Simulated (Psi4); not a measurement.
# GeCl4 (germanium tetrachloride): a chain of runs, part 3 of 3

Psi4 1.11. Earlier steps stand in the parts before.

## Step 6: The doublet anion: a structure relaxation at UB3LYP/def2-SVPD (density fitting) (run 5)

Contents of run.py:

```python
import psi4

psi4.set_memory(1600000000)
psi4.set_num_threads(1)
psi4.core.set_output_file('run.log', False)

geom = psi4.geometry("""
-1 2
Cl    -1.004940    -0.083110     1.902527
Ge    -0.000346     0.000460    -0.000371
Cl     1.658783    -1.371829     0.006552
Cl    -1.374657    -0.546565    -1.565619
Cl     0.721646     2.000496    -0.342563
units angstrom
symmetry c1
""")

psi4.set_options(dict(basis='def2-SVPD', reference='uks', geom_maxiter=50))

E, wfn = psi4.optimize('b3lyp', molecule=geom, return_wfn=True)
print('E =', round(E, 9))
print(geom.to_string(dtype='xyz', units='Angstrom'))
```

On the command line:

```console
$ python run.py
```

run.log:

```text
gradient() will perform analytic gradient computation.

   => Loading Basis Set <=

    Name: DEF2-SVPD
    Role: ORBITAL
    Keyword: BASIS

         ---------------------------------------------------------
                                   SCF
                              UKS Reference
                        1 Threads,   1525 MiB Core
         ---------------------------------------------------------

  ==> Geometry <==

    Molecular point group: c1
    Full point group: C1

    Geometry (in Angstrom), charge = -1, multiplicity = 2:

       Center              X                  Y                   Z               Mass
    ------------   -----------------  -----------------  -----------------  -----------------
         CL          -1.004956451890    -0.083104177355     1.902508560492    34.968852682000
         GE          -0.000362451890     0.000465822645    -0.000389439508    73.921177761000
         CL           1.658766548110    -1.371823177355     0.006533560492    34.968852682000
         CL          -1.374673451890    -0.546559177355    -1.565637439508    34.968852682000
         CL           0.721629548110     2.000501822645    -0.342581439508    34.968852682000

  Running in c1 symmetry.

  Rotational constants: A =      0.03901  B =      0.03899  C =      0.03894 [cm^-1]
  Rotational constants: A =   1169.62461  B =   1168.89194  C =   1167.49581 [MHz]
  Nuclear repulsion =  795.647725980372797

  Charge       = -1
  Multiplicity = 2
  Electrons    = 101
  Nalpha       = 51
  Nbeta        = 50

  ==> Algorithm <==

  SCF Algorithm Type is DF.
  DIIS enabled.
  MOM disabled.
  Fractional occupation disabled.
  Guess Type is SAD.
  Energy threshold   = 1.00e-08
  Density threshold  = 1.00e-08
  Integral threshold = 1.00e-12

  ==> Primary Basis <==

  Basis Set: DEF2-SVPD
    Blend: DEF2-SVPD
    Number of shells: 58
    Number of basis functions: 146
    Number of Cartesian functions: 158
    Spherical Harmonics?: true
    Max angular momentum: 2

  ==> DFT Potential <==

   => LibXC <=

    Version 7.1.2

   => Composite Functional: B3LYP <=

    B3LYP Hyb-GGA Exchange-Correlation Functional

    Deriv               =              1
    GGA                 =           TRUE
    Meta                =          FALSE

    Exchange Hybrid     =           TRUE
    MP2 Hybrid          =          FALSE

   => Exchange Functionals <=

    0.0800   Slater exchange
    0.7200         Becke 88

   => Exact (HF) Exchange <=

    0.2000               HF

   => Correlation Functionals <=

    0.1900   Vosko, Wilk & Nusair (VWN5_RPA)
    0.8100   Lee, Yang & Parr

   => LibXC Density Thresholds  <==

    XC_HYB_GGA_XC_B3LYP:  1.00E-15

   => Molecular Quadrature <=

    Radial Scheme          =       TREUTLER
    Pruning Scheme         =           NONE
    Nuclear Scheme         =       TREUTLER

    Blocking Scheme        =         OCTREE
    BS radius alpha        =              1
    Pruning alpha          =              1
    Radial Points          =             75
    Spherical Points       =            302
    Total Points           =         107737
    Total Blocks           =            920
    Max Points             =            256
    Max Functions          =            134
    Weights Tolerance      =       1.00E-15

   => Loading Basis Set <=

    Name: (DEF2-SVPD AUX)
    Role: JKFIT
    Keyword: DF_BASIS_SCF

  ==> Integral Setup <==

  DFHelper Memory: AOs need 0.130 GiB; user supplied 0.783 GiB.
  SCF_SUBTYPE=INCORE selected. In-core MEM_DF algorithm will be used.
  Using in-core AOs.

  ==> MemDFJK: Density-Fitted J/K Matrices <==

    J tasked:                   Yes
    K tasked:                   Yes
    wK tasked:                   No
    Memory [MiB]:               801
    Algorithm:                 Core
    Schwarz Cutoff:           1E-12
    Mask sparsity (%):       2.9086
    Fitting Condition:        1E-10

   => Auxiliary Basis Set <=

  Basis Set: (DEF2-SVPD AUX)
    Blend: DEF2-UNIVERSAL-JKFIT
    Number of shells: 212
    Number of basis functions: 778
    Number of Cartesian functions: 991
    Spherical Harmonics?: true
    Max angular momentum: 5

  Cached 100.0% of DFT collocation blocks in 0.335 [GiB].

  Minimum eigenvalue in the overlap matrix is 4.5405408560E-04.
  Reciprocal condition number of the overlap matrix is 6.1861492724E-05.
    Using symmetric orthogonalization.

  ==> Pre-Iterations <==

  SCF Guess: Superposition of Atomic Densities via on-the-fly atomic UHF (no occupation information).

   -------------------------
    Irrep   Nso     Nmo
   -------------------------
     A        146     146
   -------------------------
    Total     146     146
   -------------------------

  ==> Iterations <==

                           Total Energy        Delta E     RMS |[F,P]|

   @DF-UKS iter SAD: -3914.03503882114546   -3.91404e+03   0.00000e+00
[... 3 lines left out ...]
   @DF-UKS iter   4: -3917.29829209513446   -1.98942e-02   7.91259e-04 DIIS/ADIIS
[... 3 lines left out ...]
   @DF-UKS iter   8: -3917.30654163938561   -1.72749e-07   1.25352e-06 DIIS
[... 3 lines left out ...]
   @DF-UKS iter  12: -3917.30654166458635   -3.18323e-12   8.15860e-10 DIIS
[... 11 lines left out ...]
   @S^2 Observed:                7.513261756E-01
[... 45 lines left out ...]
  @DF-UKS Final Energy: -3917.30654166458635
[... 6 lines left out ...]
    DFT Exchange-Correlation Energy =    -154.9121409225074899
[... 26 lines left out ...]
 Dipole X            :         -0.0020182            0.0026963            0.0006780
[... 123 lines left out ...]
	                                 ==> Convergence Check <==
[... 89 lines left out ...]
    Weights Tolerance      =       1.00E-15
[... 60 lines left out ...]
   @DF-UKS iter   2: -3917.34049121684393   -1.36370e-04   2.40645e-04 DIIS/ADIIS
[... 3 lines left out ...]
   @DF-UKS iter   6: -3917.34076165324450   -2.29315e-07   7.33671e-07 DIIS
[... 3 lines left out ...]
   @DF-UKS iter  10: -3917.34076166287514   -3.18323e-12   4.77487e-09 DIIS
[... 11 lines left out ...]
   @S^2 Observed:                7.519914351E-01
[... 10 lines left out ...]
  @DF-UKS Final Energy: -3917.34076166287514
[... 6 lines left out ...]
    DFT Exchange-Correlation Energy =    -154.8302564026749621
[... 26 lines left out ...]
 Dipole X            :         -0.0021289            0.0020946           -0.0000342
[... 92 lines left out ...]
	                                 ==> Convergence Check <==
[... 78 lines left out ...]
    Weights Tolerance      =       1.00E-15
[... 40 lines left out ...]
   @DF-UKS iter   2: -3917.34689010114380    1.43509e-04   1.57623e-04 DIIS/ADIIS
[... 3 lines left out ...]
   @DF-UKS iter   6: -3917.34724625881381   -1.75592e-08   5.20553e-07 DIIS
[... 3 lines left out ...]
  Energy and wave function converged.
[... 11 lines left out ...]
   @S   Expected:                5.000000000E-01
[... 13 lines left out ...]
    Nuclear Repulsion Energy =            734.6696272423197343
[... 3 lines left out ...]
    Empirical Dispersion Energy =           0.0000000000000000
[... 26 lines left out ...]
 Dipole Y            :          0.0020817           -0.0021503           -0.0000686
[... 93 lines left out ...]
	Measures of convergence in internal coordinates in au.
[... 113 lines left out ...]
                           Total Energy        Delta E     RMS |[F,P]|
[... 4 lines left out ...]
   @DF-UKS iter   3: -3917.34797649187658   -7.67624e-05   1.15648e-05 DIIS
[... 3 lines left out ...]
   @DF-UKS iter   7: -3917.34797731248364   -5.51154e-10   4.10407e-08 DIIS
[... 11 lines left out ...]
   @Spin Contamination Metric:   2.754293143E-03
[... 3 lines left out ...]
   @S   Observed:                5.000000000E-01
[... 13 lines left out ...]
    One-Electron Energy =               -6903.7089460456290908
[... 3 lines left out ...]
    VV10 Nonlocal Energy =                  0.0000000000000000
[... 26 lines left out ...]
 Dipole Z            :         -0.0023890            0.0024815            0.0000925
[... 97 lines left out ...]
	   Step    Total Energy     Delta E     Max Force     RMS Force      Max Disp      RMS Disp
[... 99 lines left out ...]
   @DF-UKS iter   0: -3917.34336243641064   -3.91734e+03   2.52441e-04
[... 3 lines left out ...]
   @DF-UKS iter   4: -3917.34805285008406   -8.07099e-08   3.60580e-07 DIIS
[... 3 lines left out ...]
   @DF-UKS iter   8: -3917.34805285582161   -6.36646e-12   9.72473e-09 DIIS
[... 11 lines left out ...]
   @S^2 Observed:                7.528353698E-01
[... 10 lines left out ...]
  @DF-UKS Final Energy: -3917.34805285582161
[... 6 lines left out ...]
    DFT Exchange-Correlation Energy =    -154.7718698603093230
[... 26 lines left out ...]
 Dipole X            :         -0.0023472            0.0025992            0.0002520
[... 92 lines left out ...]
	                                 ==> Convergence Check <==
[... 78 lines left out ...]
    Weights Tolerance      =       1.00E-15
[... 34 lines left out ...]
   @DF-UKS iter   2: -3917.34807083170699    8.83264e-07   1.09305e-05 DIIS
[... 3 lines left out ...]
   @DF-UKS iter   6: -3917.34807255105852   -4.86580e-11   3.80426e-08 DIIS
[... 11 lines left out ...]
   @Spin Contamination Metric:   2.870389244E-03
[... 3 lines left out ...]
   @S   Observed:                5.000000000E-01
[... 36 lines left out ...]
    Final Occupation by Irrep:
              A
    DOCC [    50 ]
    SOCC [     1 ]
    NA   [    51 ]
    NB   [    50 ]

  @DF-UKS Final Energy: -3917.34807255107989

   => Energetics <=

    Nuclear Repulsion Energy =            724.4452044839595146
    One-Electron Energy =               -6897.2702656704150286
    Two-Electron Energy =                2410.2470252713842456
    DFT Exchange-Correlation Energy =    -154.7700366360089959
    Empirical Dispersion Energy =           0.0000000000000000
    VV10 Nonlocal Energy =                  0.0000000000000000
    Total Energy =                      -3917.3480725510798948

  UHF NO Occupations:
  HONO-2 :   49  A 1.9996092
  HONO-1 :   50  A 1.9996081
  HONO-0 :   51  A 1.0000000
  LUNO+0 :   52  A 0.0003919
  LUNO+1 :   53  A 0.0003908
  LUNO+2 :   54  A 0.0003877
  LUNO+3 :   55  A 0.0000664

Computation Completed

Properties will be evaluated at   0.000000,   0.000000,   0.000000 [a0]

Properties computed using the SCF density matrix

 Multipole Moments:

 ------------------------------------------------------------------------------------
     Multipole            Electronic (a.u.)      Nuclear  (a.u.)        Total (a.u.)
 ------------------------------------------------------------------------------------

 L = 1.  Multiply by 2.5417464519 to convert [e a0] to [Debye]
 Dipole X            :         -0.0034401            0.0040889            0.0006488
 Dipole Y            :          0.0017721           -0.0025591           -0.0007870
 Dipole Z            :         -0.0022224            0.0022599            0.0000375
 Magnitude           :                                                    0.0010206

 ------------------------------------------------------------------------------------

	total time  =          6 seconds =       0.10 minutes

         ------------------------------------------------------------
                                   SCF GRAD
         ------------------------------------------------------------

  ==> Geometry <==

    Molecular point group: c1
    Full point group: C1

    Geometry (in Angstrom), charge = -1, multiplicity = 2:

       Center              X                  Y                   Z               Mass
    ------------   -----------------  -----------------  -----------------  -----------------
         CL          -1.103877395081    -0.092711587405     2.089704550006    34.968852682000
         GE          -0.000549660768     0.000344008596    -0.000303796931    73.921177761000
         CL           1.822401625027    -1.505483565319     0.008337120985    34.968852682000
         CL          -1.510571817204    -0.598888502704    -1.719606999951    34.968852682000
         CL           0.793209523332     2.196356450542    -0.377792470188    34.968852682000

  Nuclear repulsion =  724.445204483959515

   => Molecular Quadrature <=

    Radial Scheme          =       TREUTLER
    Pruning Scheme         =           NONE
    Nuclear Scheme         =       TREUTLER

    Blocking Scheme        =         OCTREE
    BS radius alpha        =              1
    Pruning alpha          =              1
    Radial Points          =             75
    Spherical Points       =            302
    Total Points           =         107799
    Total Blocks           =            927
    Max Points             =            255
    Max Functions          =            133
    Weights Tolerance      =       1.00E-15

  -Total Gradient:
     Atom            X                  Y                   Z
    ------   -----------------  -----------------  -----------------
       1        0.000124836942    -0.000137670300     0.000067239668
       2       -0.000012454891    -0.000010939791    -0.000020868085
       3       -0.000069252539     0.000213147700     0.000018547267
       4       -0.000024451387    -0.000079720684    -0.000075542274
       5       -0.000038057335     0.000071903652    -0.000002200836

	total time  =          2 seconds =       0.03 minutes

    			-----------------------------------------

    			 OPTKING 3.0: for geometry optimizations

    			        with contributions from

    			-----------------------------------------

	                            ===> Fragment 1 <==

	 Z (Atomic Numbers)          Masses                          Geom
	      17.000000            34.968853         -2.08602595 -0.17519951  3.94896928
	      32.000000            73.921178         -0.00103871  0.00065008 -0.00057409
	      17.000000            34.968853          3.44383996 -2.84495162  0.01575488
	      17.000000            34.968853         -2.85456703 -1.13173525 -3.24958627
	      17.000000            34.968853          1.49894876  4.15051217 -0.71392430

	 - Coordinate -           - BOHR/RAD -       - ANG/DEG -
	 R(1,2)           =         4.469562           2.365191
	 R(2,3)           =         4.468210           2.364475
	 R(2,4)           =         4.470011           2.365428
[... 18 lines of this table left out ...]
	 O(5,2,3,4)       =         0.955375          54.738946

	        --- Internal Coordinate Step in ANG or DEG, aJ/ANG or AJ/DEG ---
	-------------------------------------------------------------------------------
	           Coordinate      Previous         Force          Change          New
	           ----------      --------        ------          ------        ------
	               R(1,2)       2.36519       -0.00006        0.00001       2.36520
	               R(2,3)       2.36448        0.00147        0.00043       2.36491
	               R(2,4)       2.36543       -0.00074       -0.00018       2.36525
[... 18 lines of this table left out ...]
	           O(5,2,3,4)      54.73895       -0.00000       -0.00564      54.73331
	-------------------------------------------------------------------------------

	                                 ==> Convergence Check <==

	Measures of convergence in internal coordinates in au.

	Criteria marked as inactive (o), active & met (*), and active & unmet ( ).

	----------------------------------------------------------------------------------------------
	   Step    Total Energy     Delta E     Max Force     RMS Force      Max Disp      RMS Disp
	----------------------------------------------------------------------------------------------
	  Convergence Criteria     1.00e-06 *    3.00e-04 *             o    1.20e-03 *             o
	----------------------------------------------------------------------------------------------
	     6   -3917.34807255   -1.97e-05      1.79e-04 *    7.02e-05 o    1.10e-03 *    5.80e-04 o  ~
	----------------------------------------------------------------------------------------------

Next Geometry in Ang
	Fragment 1 (Ang)

	   Cl  -1.1046249522  -0.0920323494   2.0893287960
	   Ge  -0.0001803923   0.0001404914  -0.0001351076
	   Cl   1.8230816188  -1.5059961079   0.0076530941
	   Cl  -1.5105175738  -0.5988390076  -1.7190034861
	   Cl   0.7928535748   2.1963437771  -0.3775048925

    Final optimized geometry and variables:
    Molecular point group: c1
    Full point group: C1

    Geometry (in Angstrom), charge = -1, multiplicity = 2:

    CL          -1.103877395081    -0.092711587405     2.089704550006
    GE          -0.000549660768     0.000344008596    -0.000303796931
    CL           1.822401625027    -1.505483565319     0.008337120985
    CL          -1.510571817204    -0.598888502704    -1.719606999951
    CL           0.793209523332     2.196356450542    -0.377792470188

[set-up sections that repeat, and orbital energies of the middle runs, are left out above]
```

On the terminal:

```text
Some dependencies such as QCElemental have not yet finished migration to pydantic v2. If issues are encountered please downgrade pydantic or upgrade QCElemental as appropriate
	Previous geometry is closer to target in internal coordinates, so using that one.

	Best geometry has RMS(Delta(q)) = 1.82e-07

Optimizer: Optimization complete!
E = -3917.348072551
5
-1 2 Cl4Ge
Cl                   -1.103877395081    -0.092711587405     2.089704550006
Ge                   -0.000549660768     0.000344008596    -0.000303796931
Cl                    1.822401625027    -1.505483565319     0.008337120985
Cl                   -1.510571817204    -0.598888502704    -1.719606999951
Cl                    0.793209523332     2.196356450542    -0.377792470188
```

Wall time 61 s (1 thread of Intel Xeon 6975P-C (Granite Rapids), shared host); peak memory 0.85 GiB.

Step by step:

```csv
step,energy from the first frame kept (eV),largest force (eV/Å)
0,0.0000,3.0286
1,-0.9312,1.1023
2,-1.1076,0.3473
3,-1.1275,0.1113
4,-1.1296,0.0465
5,-1.1301,0.0116
```

After the run. Bond lengths: Cl1–Ge2 2.365 Å, Ge2–Cl3 2.364 Å, Ge2–Cl4 2.365 Å, Ge2–Cl5 2.365 Å. Angles: Cl1–Ge2–Cl3 109.4°, Cl1–Ge2–Cl4 109.5°, Cl1–Ge2–Cl5 109.5°, Cl3–Ge2–Cl4 109.5°, Cl3–Ge2–Cl5 109.5°, Cl4–Ge2–Cl5 109.5°.

## Step 7: Results

The summary covers parts 1 to 3.

| quantity | value |
| --- | --- |
| run 1, B3LYP/def2-SVPD: total energy at the end | -3917.25639 Eh |
| run 1, B3LYP/def2-SVPD: dipole moment | 0.00 D |
| run 1, B3LYP/def2-SVPD: HOMO energy | -9.48 eV |
| run 1, B3LYP/def2-SVPD: LUMO energy | -3.28 eV |
| run 1, B3LYP/def2-SVPD: HOMO–LUMO gap | 6.20 eV |
| doublet cation, run 2: total energy | -3916.83290 Eh |
| doublet cation, run 2: HOMO energy (highest over α and β) | -14.65 eV |
| doublet cation, run 2: LUMO energy (lowest over α and β) | -13.59 eV |
| doublet cation, run 2: ⟨S²⟩ | 0.753 |
| doublet cation, run 3: total energy at the end | -3916.83338 Eh |
| doublet cation, run 3: HOMO energy (highest over α and β) | -14.61 eV |
| doublet cation, run 3: LUMO energy (lowest over α and β) | -13.55 eV |
| doublet cation, run 3: ⟨S²⟩ | 0.753 |
| doublet anion, run 4: total energy | -3917.30654 Eh |
| doublet anion, run 4: HOMO energy (highest over α and β) | 0.48 eV |
| doublet anion, run 4: LUMO energy (lowest over α and β) | 2.02 eV |
| doublet anion, run 4: ⟨S²⟩ | 0.751 |
| doublet anion, run 5: total energy at the end | -3917.34807 Eh |
| doublet anion, run 5: HOMO energy (highest over α and β) | -1.74 eV |
| doublet anion, run 5: LUMO energy (lowest over α and β) | -0.09 eV |
| doublet anion, run 5: ⟨S²⟩ | 0.753 |
| adiabatic electron affinity (to the doublet anion, no zero-point term) | 2.495 eV |
| adiabatic ionisation energy (to the doublet cation, no zero-point term) | 11.510 eV |

In words: The adiabatic electron affinity (to the doublet anion, no zero-point term) is 2.49 eV (58 kcal/mol). The adiabatic ionisation energy (to the doublet cation, no zero-point term) is 11.51 eV (265 kcal/mol). The optimisation (run 1, B3LYP/def2-SVPD) took 6 steps and changed the energy by -0.053 eV. The optimisation (doublet cation, run 3) took 4 steps and changed the energy by -0.013 eV. The HOMO (doublet anion, run 4) lies at positive energy, 0.48 eV; only total energies tell whether the electron is bound. The optimisation (doublet anion, run 5) took 6 steps and changed the energy by -1.130 eV.
